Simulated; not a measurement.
# U-revPBE/6-31G(d) (spherical functions) run of SiH3 (silyl radical)

What is the energy change on altering one bond length of SiH3 (silyl radical) at U-revPBE/6-31G* (spherical functions)? 

Program for the calculation: unnamed code.

61 further runs of the same task are left out: 61 set aside as unsound or not needed.

**Experimental background.**

The silyl radical is a pyramid of $C_{3v}$ symmetry with three Si–H bonds and an unpaired electron in a silicon orbital of mixed 3s and 3p character; the values below are compiled ones from reference works. The 3p part of that orbital appears in ESR of the radical isolated in krypton, where the $^{29}\mathrm{Si}$ anisotropic coupling constant $B$ has a magnitude of $24$ G [5]. The isotropic $^{1}\mathrm{H}$ coupling of the matrix-trapped radical is $8.1$ G [6]. In krypton the radical rotates, and the observed $g_\perp = 2.005$ and $g_\parallel = 2.007$ [5] are motional averages, not the principal values of a fixed molecule.

The pyramid inverts through a planar form, and its umbrella mode $\nu_2$ ($A_1$) lies at $727.9\ \mathrm{cm^{-1}}$ in the gas [4]. This is an anharmonic interval in a double-well potential, so a harmonic frequency computed at the pyramidal minimum should lie above it.

For the energy of the bonds, the enthalpy of formation of the gas at $298$ K is given as $205.4 \pm 13$ kJ/mol [1] and as $200.4 \pm 2.5$ kJ/mol [2], which agree within their uncertainties. The $\mathrm{H_2Si{-}H}$ dissociation energy is listed as $268$ kJ/mol [3], which is low against the usual value of about $290$ kJ/mol and is doubtful as a benchmark. Adding an electron to the half-filled orbital releases $1.406$ eV, the electron affinity [3].

Sources

[1] a printed reference work, on heats of formation of free radicals
[2] a printed reference work, on enthalpies of formation of free radicals
[3] a printed reference work, on structure and properties of AH3 type molecules
[4] a printed reference work, on vibrational frequencies of pyramidal XH3 molecules
[5] a printed reference work, on ESR of matrix-isolated Group IV hydride radicals
[6] a printed reference work, on EPR hyperfine couplings of small inorganic radicals

The runs below aren't set against these values.

### Step 1. The molecule

SiH3: 4 atoms, total charge 0, spin state doublet. As SMILES, `[SiH3]`. Geometry: relaxed at GFN2-xTB.

Bond lengths: Si1–H2 1.449 Å, Si1–H3 1.449 Å, Si1–H4 1.448 Å. Angles: H2–Si1–H3 115.4°, H2–Si1–H4 115.4°, H3–Si1–H4 115.3°.

### Step 2. A single-point energy at U-revPBE/6-31G(d) (spherical functions)

in.yaml reads:

```yaml
crystal:
  periodic: [false, false, false]
  atoms:
    - symbol: Si
      position_ang: [0.206560, -0.018900, -0.115090]
    - symbol: H
      position_ang: [0.587110, 0.661780, 1.105640]
    - symbol: H
      position_ang: [-0.194960, -1.401590, 0.043390]
    - symbol: H
      position_ang: [-0.598710, 0.758710, -1.033940]
basis:
  gaussian:
    orbitals: 6-31G_st_-spherical.json
magnetization:
  spin_polarized: true
  initial_magnetization: 1
hamiltonian:
  xc: {name: revPBE}
accuracy: high
```

The basis set 6-31G* is read from a file made from the Basis Set Exchange's data (not shown).

Command:

```sh
$ dft run in.yaml --threads 1 --pin off --max-ram 2610MiB --events-out events.jsonl --progress --plain --runs-dir runs
```

The log of the run:

```text
Warning: RAYON_NUM_THREADS=1 ignored (pool sized by the plan → 1); use --threads N
Functional definition: revPBE
  name "revPBE"
  parameter kappa = 1.245
  parameter beta = 0.06672455060314922
  exchange = pbe_x(kappa = kappa, mu = beta*pi^2/3)
  correlation = pbe_c(beta = beta)
451 factors; integrals over basis functions are off by at most 3.5e-9 eV
mean field evaluation 1: about -7921.9746 eV, gradient 6.7e0 eV
mean field evaluation 2: about -7922.3466 eV, gradient 2.7e0 eV
mean field evaluation 4: about -7922.4165 eV, gradient 8.5e-2 eV
mean field evaluation 8: about -7922.4118 eV, gradient 7.0e-4 eV
mean field evaluation 16: about -7922.4118 eV, gradient 2.1e-7 eV
mean field -7922.41184960 eV, -291.1432654691 hartree, gradient 1.3e-8 eV, S^2 0.753214; 0 other end points of the search recorded, 0 dependent functions left out
reference -7922.41185343 eV, -291.1432656099 hartree; 9, 8 occupied and 15, 16 virtual orbitals, 451 factors
Total energy: -7922.41185343 eV, -291.1432656099 hartree
```

It took 1.2 s on 1 thread of Arm Neoverse V2, shared host; peak memory 0.11 GiB.

### Step 3. The distorted shape at the same level

molecule.yaml reads:

```yaml
crystal:
  periodic: [false, false, false]
  atoms:
    - {symbol: Si, position_ang: [0.111422, -0.189070, -0.420273]}
    - {symbol: H, position_ang: [0.587110, 0.661780, 1.105640]}
    - {symbol: H, position_ang: [-0.290098, -1.571760, -0.261793]}
    - {symbol: H, position_ang: [-0.693848, 0.588540, -1.339123]}
basis:
  gaussian:
    orbitals: 6-31G_st_-spherical.json
magnetization:
  spin_polarized: true
  initial_magnetization: 1
hamiltonian:
  xc: {name: revPBE}
accuracy: high
```

The basis set 6-31G* is read from a file made from the Basis Set Exchange's data (not shown).

Command:

```sh
$ dft run molecule.yaml --threads 1 --pin off --max-ram 2610MiB --events-out events.jsonl --progress --plain --runs-dir runs
```

The log of the run, cut to the lines that bear on the results:

```text
Warning: RAYON_NUM_THREADS=1 ignored (pool sized by the plan → 1); use --threads N
[... 6 set-up lines as earlier in the session ...]
450 factors; integrals over basis functions are off by at most 5.1e-9 eV
mean field evaluation 1: about -7921.5459 eV, gradient 5.8e0 eV
mean field evaluation 2: about -7921.8208 eV, gradient 2.5e0 eV
mean field evaluation 4: about -7921.8849 eV, gradient 1.5e-1 eV
mean field evaluation 8: about -7921.8797 eV, gradient 4.5e-3 eV
mean field evaluation 16: about -7921.8797 eV, gradient 9.6e-7 eV
mean field -7921.87967536 eV, -291.1237084268 hartree, gradient 8.0e-8 eV, S^2 0.753491; 0 other end points of the search recorded, 0 dependent functions left out
reference -7921.87967915 eV, -291.1237085660 hartree; 9, 8 occupied and 15, 16 virtual orbitals, 450 factors
Total energy: -7921.87967915 eV, -291.1237085660 hartree
```

Run time: 1.2 s. Hardware: 1 thread of Arm Neoverse V2, shared host; peak memory 0.11 GiB.

### Step 4. What came out

At U-revPBE/6-31G* (spherical functions):

| quantity | value |
| --- | --- |
| first shape: total energy | -291.14327 Eh |
| first shape: ⟨S²⟩ | 0.753 |
| distorted shape: total energy | -291.12371 Eh |
| distorted shape: ⟨S²⟩ | 0.753 |
| energy change with the Si1–H2 bond stretched from 1.449 to 1.811 Å | 0.532 eV |

With the Si1–H2 bond stretched from 1.449 to 1.811 Å the energy rises by 0.53 eV (51.3 kJ/mol). The first shape isn't relaxed at this level, so the change isn't measured from a minimum.
